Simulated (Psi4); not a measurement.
# PH (SMILES [PH]): a chain of runs, part 2 of 3

Psi4 1.11. Earlier steps stand in the parts before.

### Step 4. The doublet cation: a geometry optimisation at UMP2/def2-SVPD (density fitting, density fitting for correlation) (run 3)

Input file calc.py:

```python
import psi4

psi4.set_memory(1600000000)
psi4.set_num_threads(1)
psi4.core.set_output_file('hp.out', False)

geom = psi4.geometry("""
1 2
P      0.000000     0.000000    -0.014562
H      0.000000     0.000000     1.412210
symmetry c1
""")

psi4.set_options({
    'basis': 'def2-SVPD',
    'reference': 'uhf',
    'geom_maxiter': 50,
    'num_frozen_docc': 5,
})

energy_value = psi4.optimize("mp2")
print('E =', round(energy_value, 9))
geom.save_xyz_file('final.xyz', False)
for k, v in sorted(psi4.core.scalar_variables().items()):
    print(f'{k:45s} {v:18.10f}')
```

The run is started by

```bash
$ python calc.py
```

hp.out:

```text
gradient() will perform analytic gradient computation.
    For method 'MP2', SCF Algorithm Type (re)set to DISK_DF.

   => Loading Basis Set <=

    Name: DEF2-SVPD
    Role: ORBITAL
    Keyword: BASIS

         ---------------------------------------------------------
                                   SCF
                              UHF Reference
                        1 Threads,   1525 MiB Core
         ---------------------------------------------------------

  ==> Geometry <==

    Molecular point group: c1
    Full point group: C_inf_v

    Geometry (in Angstrom), charge = 1, multiplicity = 2:

       Center              X                  Y                   Z               Mass
    ------------   -----------------  -----------------  -----------------  -----------------
         P            0.000000000000     0.000000000000    -0.044961387798    30.973761998420
         H            0.000000000000     0.000000000000     1.381810612202     1.007825032230

  Running in c1 symmetry.

  Rotational constants: A = ************  B =      8.48415  C =      8.48415 [cm^-1]
  Rotational constants: A = ************  B = 254348.36877  C = 254348.36877 [MHz]
  Nuclear repulsion =    5.563368330784456

  Charge       = 1
  Multiplicity = 2
  Electrons    = 15
  Nalpha       = 8
  Nbeta        = 7

  ==> Algorithm <==

  SCF Algorithm Type is DISK_DF.
  DIIS enabled.
  MOM disabled.
  Fractional occupation disabled.
  Guess Type is SAD.
  Energy threshold   = 1.00e-10
  Density threshold  = 1.00e-10
  Integral threshold = 1.00e-12

  ==> Primary Basis <==

  Basis Set: DEF2-SVPD
    Blend: DEF2-SVPD
    Number of shells: 14
    Number of basis functions: 32
    Number of Cartesian functions: 34
    Spherical Harmonics?: true
    Max angular momentum: 2

   => Loading Basis Set <=

    Name: (DEF2-SVPD AUX)
    Role: JKFIT
    Keyword: DF_BASIS_SCF

  ==> Integral Setup <==

  ==> DiskDFJK: Density-Fitted J/K Matrices <==

    J tasked:                  Yes
    K tasked:                  Yes
    wK tasked:                  No
    Integrals threads:           1
    Memory [MiB]:             1144
    Algorithm:                Core
    Integral Cache:           SAVE
    Schwarz Cutoff:          1E-12
    Fitting Condition:       1E-10

   => Auxiliary Basis Set <=

  Basis Set: (DEF2-SVPD AUX)
    Blend: DEF2-UNIVERSAL-JKFIT
    Number of shells: 44
    Number of basis functions: 146
    Number of Cartesian functions: 175
    Spherical Harmonics?: true
    Max angular momentum: 4

  Minimum eigenvalue in the overlap matrix is 2.2419745990E-03.
  Reciprocal condition number of the overlap matrix is 5.6903800178E-04.
    Using symmetric orthogonalization.

  ==> Pre-Iterations <==

  SCF Guess: Superposition of Atomic Densities via on-the-fly atomic UHF (no occupation information).

   -------------------------
    Irrep   Nso     Nmo
   -------------------------
     A         32      32
   -------------------------
    Total      32      32
   -------------------------

  ==> Iterations <==

                           Total Energy        Delta E     RMS |[F,P]|

   @DF-UHF iter SAD:  -340.56777114202913   -3.40568e+02   0.00000e+00
   @DF-UHF iter   1:  -340.78537425069482   -2.17603e-01   5.89823e-03 DIIS/ADIIS
   @DF-UHF iter   2:  -340.82117084007575   -3.57966e-02   1.30984e-03 DIIS/ADIIS
   @DF-UHF iter   3:  -340.82284557168174   -1.67473e-03   4.00943e-04 DIIS/ADIIS
   @DF-UHF iter   4:  -340.82308188033187   -2.36309e-04   1.28824e-04 DIIS/ADIIS
   @DF-UHF iter   5:  -340.82311195361029   -3.00733e-05   2.65227e-05 DIIS
   @DF-UHF iter   6:  -340.82311349349442   -1.53988e-06   1.01622e-05 DIIS
   @DF-UHF iter   7:  -340.82311379543603   -3.01942e-07   5.18691e-06 DIIS
   @DF-UHF iter   8:  -340.82311389797974   -1.02544e-07   1.56153e-06 DIIS
   @DF-UHF iter   9:  -340.82311390610363   -8.12389e-09   3.03879e-07 DIIS
   @DF-UHF iter  10:  -340.82311390632464   -2.21007e-10   5.19442e-08 DIIS
   @DF-UHF iter  11:  -340.82311390633015   -5.51381e-12   1.26762e-08 DIIS
   @DF-UHF iter  12:  -340.82311390633055   -3.97904e-13   2.25155e-09 DIIS
   @DF-UHF iter  13:  -340.82311390633049    5.68434e-14   4.93312e-10 DIIS
   @DF-UHF iter  14:  -340.82311390633043    5.68434e-14   6.89273e-11 DIIS
  Energy and wave function converged.

  ==> Post-Iterations <==

   @Spin Contamination Metric:   1.454471474E-02
   @S^2 Expected:                7.500000000E-01
   @S^2 Observed:                7.645447147E-01
   @S   Expected:                5.000000000E-01
   @S   Observed:                5.000000000E-01

    Orbital Energies [Eh]
    ---------------------

    Alpha Occupied:

       1A    -80.338958     2A     -7.899785     3A     -5.807166
       4A     -5.793415     5A     -5.789814     6A     -1.140040
       7A     -0.784018     8A     -0.706575

    Alpha Virtual:

       9A     -0.328256    10A     -0.105349    11A     -0.068728
      12A     -0.007224    13A      0.002604    14A      0.004135
      15A      0.005462    16A      0.064963    17A      0.142405
[... 4 lines of this table left out ...]
      30A      1.617696    31A      1.620987    32A      2.116948

    Beta Occupied:

       1A    -80.330951     2A     -7.890715     3A     -5.789558
       4A     -5.785701     5A     -5.769573     6A     -1.058330
       7A     -0.762787

    Beta Virtual:

       8A     -0.309835     9A     -0.251755    10A     -0.093355
      11A     -0.059805    12A      0.004399    13A      0.024825
      14A      0.036943    15A      0.038336    16A      0.070260
[... 4 lines of this table left out ...]
      29A      0.898399    30A      1.615851    31A      1.627246
      32A      2.120288

    Final Occupation by Irrep:
[... 10 lines left out ...]
    Nuclear Repulsion Energy =              5.5633683307844564
[... 1 line left out ...]
    Two-Electron Energy =                 130.7390957361669450
[... 24 lines left out ...]
 Dipole X            :         -0.0000000            0.0000000           -0.0000000
[... 1 line left out ...]
 Dipole Z            :         -0.9459912            1.3367730            0.3907817
[... 57 lines left out ...]
  E_CONVERGENCE                 => 1e-08           !
[... 18 lines left out ...]
  MAX_MOGRAD_CONVERGENCE        => (empty)
[... 32 lines left out ...]
  PCG_CONVERGENCE               => (empty)
[... 23 lines left out ...]
  R_CONVERGENCE                 => (empty)
[... 16 lines left out ...]
	For this residual convergence, default PCG convergence is:     1.00e-07
[... 33 lines left out ...]
	DF-SCS-MP2 Total Energy (a.u.)     :  -340.90324017138340
[... 1 line left out ...]
	DF-SCS(N)-MP2 Total Energy (a.u.)  :  -340.83979439717604
[... 72 lines left out ...]
	                                 ==> Convergence Check <==
[... 6 lines left out ...]
	   Step    Total Energy     Delta E     Max Force     RMS Force      Max Disp      RMS Disp   ~
[... 137 lines left out ...]
                           Total Energy        Delta E     RMS |[F,P]|
[... 2 lines left out ...]
   @DF-UHF iter   1:  -340.82310575000992   -8.68433e-04   6.17470e-06 DIIS
[... 1 line left out ...]
   @DF-UHF iter   3:  -340.82310578794619   -1.14602e-09   2.53022e-07 DIIS
[... 1 line left out ...]
   @DF-UHF iter   5:  -340.82310578808392   -2.31353e-11   4.39261e-08 DIIS
[... 1 line left out ...]
   @DF-UHF iter   7:  -340.82310578809205   -9.66338e-13   4.95300e-09 DIIS
[... 1 line left out ...]
   @DF-UHF iter   9:  -340.82310578809188    2.27374e-13   1.05527e-10 DIIS
[... 1 line left out ...]
  Energy and wave function converged.
[... 4 lines left out ...]
   @S^2 Expected:                7.500000000E-01
[... 1 line left out ...]
   @S   Expected:                5.000000000E-01
[... 34 lines left out ...]
    Final Occupation by Irrep:
[... 10 lines left out ...]
    Nuclear Repulsion Energy =              5.5583644332093050
[... 1 line left out ...]
    Two-Electron Energy =                 130.7345871319078014
[... 24 lines left out ...]
 Dipole X            :         -0.0000000            0.0000000           -0.0000000
[... 1 line left out ...]
 Dipole Z            :         -0.9471533            1.3379764            0.3908231
[... 57 lines left out ...]
  E_CONVERGENCE                 => 1e-08           !
[... 18 lines left out ...]
  MAX_MOGRAD_CONVERGENCE        => (empty)
[... 32 lines left out ...]
  PCG_CONVERGENCE               => (empty)
[... 17 lines left out ...]
  REG_PARAM                     => (empty)
  RELATIVISTIC                  => (empty)
  REMP_A                        => (empty)
  RESTRICTED_DOCC               => (empty)
  RESTRICTED_UOCC               => (empty)
  RMS_MOGRAD_CONVERGENCE        => (empty)
  R_CONVERGENCE                 => (empty)
  SCF_TYPE                      => DISK_DF         !
  SCREENING                     => (empty)
  SCS_TYPE                      => (empty)
  SOCC                          => (empty)
  SOS_TYPE                      => (empty)
  TRIPLES_IABC_TYPE             => (empty)
  WFN                           => (empty)
  WFN_TYPE                      => DF-OMP2         !
  WRITER_FILE_LABEL             => (empty)
  ZORA_BASIS_TOLERANCE          => (empty)
  ZORA_NR_DEBUG                 => (empty)
  ZORA_PRUNING_SCHEME           => (empty)
  ZORA_RADIAL_POINTS            => (empty)
  ZORA_SPHERICAL_POINTS         => (empty)

	Warning: cc_lambda option is changed to TRUE
	For this residual convergence, default PCG convergence is:     1.00e-07
	For this energy convergence, default residual convergence is:     3.16e-07

 ==============================================================================
 ==============================================================================
 ==============================================================================

                       DF-MP2

 ==============================================================================
 ==============================================================================
 ==============================================================================

	MO spaces...

	 FC   AOCC   BOCC  AVIR   BVIR   FV
	------------------------------------------
	  5     3     2    24     25     0
	Reading DF integrals from disk ...
	Number of basis functions in the DF-HF basis: 146
	Number of basis functions in the DF-CC basis: 101

	Minimum required memory for amplitudes:      0.12 MB

	Computing DF-MP2 energy using SCF MOs (Canonical DF-MP2)...
	=======================================================================
	Nuclear Repulsion Energy (a.u.)    :     5.55836443320930
	DF-HF Energy (a.u.)                :  -340.82310578809216
	REF Energy (a.u.)                  :  -340.82310578809216
	Alpha-Alpha Contribution (a.u.)    :    -0.00761799107257
	Alpha-Beta Contribution (a.u.)     :    -0.06414695438847
	Beta-Beta Contribution (a.u.)      :    -0.00186050410496
	Scaled_SS Correlation Energy (a.u.):    -0.00315949839251
	Scaled_OS Correlation Energy (a.u.):    -0.07697634526617
	DF-SCS-MP2 Total Energy (a.u.)     :  -340.90324163175086
	DF-SOS-MP2 Total Energy (a.u.)     :  -340.90649682879717
	DF-SCS(N)-MP2 Total Energy (a.u.)  :  -340.83978793960466
	DF-MP2 Correlation Energy (a.u.)   :    -0.07362544956600
	DF-MP2 Total Energy (a.u.)         :  -340.89673123765817
	=======================================================================

	Computing unrelaxed response density matrices...

	Forming independent-pairs...
	Number of alpha independent-pairs:192
	Number of beta independent-pairs :175
	Computing the generalized Fock matrix (GFM)...
	Computing the orbital gradient...
	Forming effective orbital gradient...
	Solving orbital Z-vector equations...

	            PCG Solver
	   ------------------------------
	Iter     RMS Z Vector        RMS Residual
	----    ---------------    ---------------
	  1         8.63e-04         2.93e-04
	  2         3.40e-04         1.31e-04
	  3         1.29e-04         5.17e-05
[... 4 lines of this table left out ...]
	  8         5.13e-08         1.92e-08

	Computing the relaxed PDMs and GFM...

	total time  =          0 seconds =       0.00 minutes

	Forming Gamma^tilde...
	Backtransforming OPDM, TPDM, and GFM to the AO basis...

	total time  =          0 seconds =       0.00 minutes
    Molecular point group: c1
    Full point group: C_inf_v

    Geometry (in Bohr), charge = 1, multiplicity = 2:

       Center              X                  Y                   Z
    ------------   -----------------  -----------------  -----------------
         P            0.000000000000     0.000000000000    -0.085041198333
         H            0.000000000000     0.000000000000     2.613594376978

  -Total gradient:
     Atom            X                  Y                   Z
    ------   -----------------  -----------------  -----------------
       1       -0.000000000021     0.000000000017    -0.000048794489
       2        0.000000000021    -0.000000000017     0.000048794489

    			-----------------------------------------

    			 OPTKING 3.0: for geometry optimizations

    			        with contributions from

    			-----------------------------------------

	                            ===> Fragment 1 <==

	 Z (Atomic Numbers)          Masses                          Geom
	      15.000000            30.973762          0.00000000  0.00000000 -0.08504120
	       1.000000             1.007825          0.00000000  0.00000000  2.61359438

	 - Coordinate -           - BOHR/RAD -       - ANG/DEG -
	 R(1,2)           =         2.698636           1.428056

	        --- Internal Coordinate Step in ANG or DEG, aJ/ANG or AJ/DEG ---
	-------------------------------------------------------------------------------
	           Coordinate      Previous         Force          Change          New
	           ----------      --------        ------          ------        ------
	               R(1,2)       1.42806       -0.00040       -0.00011       1.42794
	-------------------------------------------------------------------------------

	                                 ==> Convergence Check <==

	Measures of convergence in internal coordinates in au.

	Criteria marked as inactive (o), active & met (*), and active & unmet ( ).

	----------------------------------------------------------------------------------------------
	   Step    Total Energy     Delta E     Max Force     RMS Force      Max Disp      RMS Disp
	----------------------------------------------------------------------------------------------
	  Convergence Criteria     1.00e-06 *    3.00e-04 *             o    1.20e-03 *             o
	----------------------------------------------------------------------------------------------
	     2    -340.89673124   -5.45e-07 *    4.88e-05 *    4.88e-05 o    2.16e-04 *    2.16e-04 o  ~
	----------------------------------------------------------------------------------------------

Next Geometry in Ang
	Fragment 1 (Ang)

	    P   0.0000000000   0.0000000000  -0.0449446104
	    H   0.0000000000   0.0000000000   1.3829973285

    Final optimized geometry and variables:
    Molecular point group: c1
    Full point group: C_inf_v

    Geometry (in Angstrom), charge = 1, multiplicity = 2:

    P            0.000000000000     0.000000000000    -0.045001864126
    H            0.000000000000     0.000000000000     1.383054582232
```

Standard output:

```text
Some dependencies such as QCElemental have not yet finished migration to pydantic v2. If issues are encountered please downgrade pydantic or upgrade QCElemental as appropriate
Optimizer: Optimization complete!
E = -340.896731238
CURRENT CORRELATION ENERGY                         -0.0736254496
CURRENT ENERGY                                   -340.8967312377
CURRENT REFERENCE ENERGY                         -340.8231057881
DD SOLVATION ENERGY                                 0.0000000000
HF KINETIC ENERGY                                 340.6449667062
HF POTENTIAL ENERGY                              -681.4680724943
HF TOTAL ENERGY                                  -340.8231057881
HF VIRIAL RATIO                                     2.0005229465
MP2 CORRELATION ENERGY                             -0.0736254496
MP2 DOUBLES ENERGY                                 -0.0736254496
MP2 OPPOSITE-SPIN CORRELATION ENERGY               -0.0641469544
MP2 SAME-SPIN CORRELATION ENERGY                   -0.0094784952
MP2 SINGLES ENERGY                                  0.0000000000
MP2 TOTAL ENERGY                                 -340.8967312377
NUCLEAR REPULSION ENERGY                            5.5583644332
ONE-ELECTRON ENERGY                              -477.1160573532
OPTIMIZATION ITERATIONS                             2.0000000000
PCM POLARIZATION ENERGY                             0.0000000000
PE ENERGY                                           0.0000000000
SCF ITERATION ENERGY                             -340.8231057881
SCF ITERATIONS                                     10.0000000000
SCF TOTAL ENERGY                                 -340.8231057881
SCS(N)-MP2 CORRELATION ENERGY                      -0.0166821515
SCS(N)-MP2 TOTAL ENERGY                          -340.8397879396
SCS-MP2 CORRELATION ENERGY                         -0.0801358437
SCS-MP2 TOTAL ENERGY                             -340.9032416318
SOS-MP2 CORRELATION ENERGY                         -0.0833910407
SOS-MP2 TOTAL ENERGY                             -340.9064968288
TWO-ELECTRON ENERGY                               130.7345871319
```

Wall time 7.8 s (1 thread of AMD EPYC, shared host); peak memory 0.61 GiB.

After the run. Bond lengths: P1–H2 1.428 Å.

### Step 5. The doublet anion: a single-point energy at UMP2/def2-SVPD (density fitting, density fitting for correlation) (run 4)

Input file hp.in:

```
memory 1600 MB

molecule {
  -1 2
  P      0.000000     0.000000    -0.014562
  H      0.000000     0.000000     1.412210
  units angstrom
  symmetry c1
}

set basis def2-SVPD
set reference uhf
set num_frozen_docc 5

energy('mp2')
print_variables()
```

The run is started by

```bash
$ psi4 -i hp.in -o hp.out -n 1
```

hp.out (excerpt; [...] marks lines left out):

```text
[...]
  Running in c1 symmetry.
[...]
  Nuclear repulsion =    5.563368330784456
[...]
  Multiplicity = 2
[...]
  Nalpha       = 9
  Nbeta        = 8
[...]
    Number of basis functions: 32
[...]
   @DF-UHF iter   1:  -341.10609962103501   -5.38328e-01   6.61112e-03 DIIS/ADIIS
[...]
   @DF-UHF iter  13:  -341.14762107343705   -4.20641e-12   7.51554e-09 DIIS
[...]
   @S^2 Observed:                7.654245561E-01
[...]
  @DF-UHF Final Energy:  -341.14762107343705
   => Energetics <=
    Nuclear Repulsion Energy =              5.5633683307844564
    One-Electron Energy =                -488.1298862995626564
    Two-Electron Energy =                 141.4188968953411631
    Total Energy =                       -341.1476210734370511
  UHF NO Occupations:
  HONO-2 :    7  A 1.9996851
  HONO-1 :    8  A 1.9928141
[...]
```

Wall time 3.6 s (1 thread of AMD EPYC, shared host); peak memory 0.18 GiB.

(Part 2 of 3 ends here.)
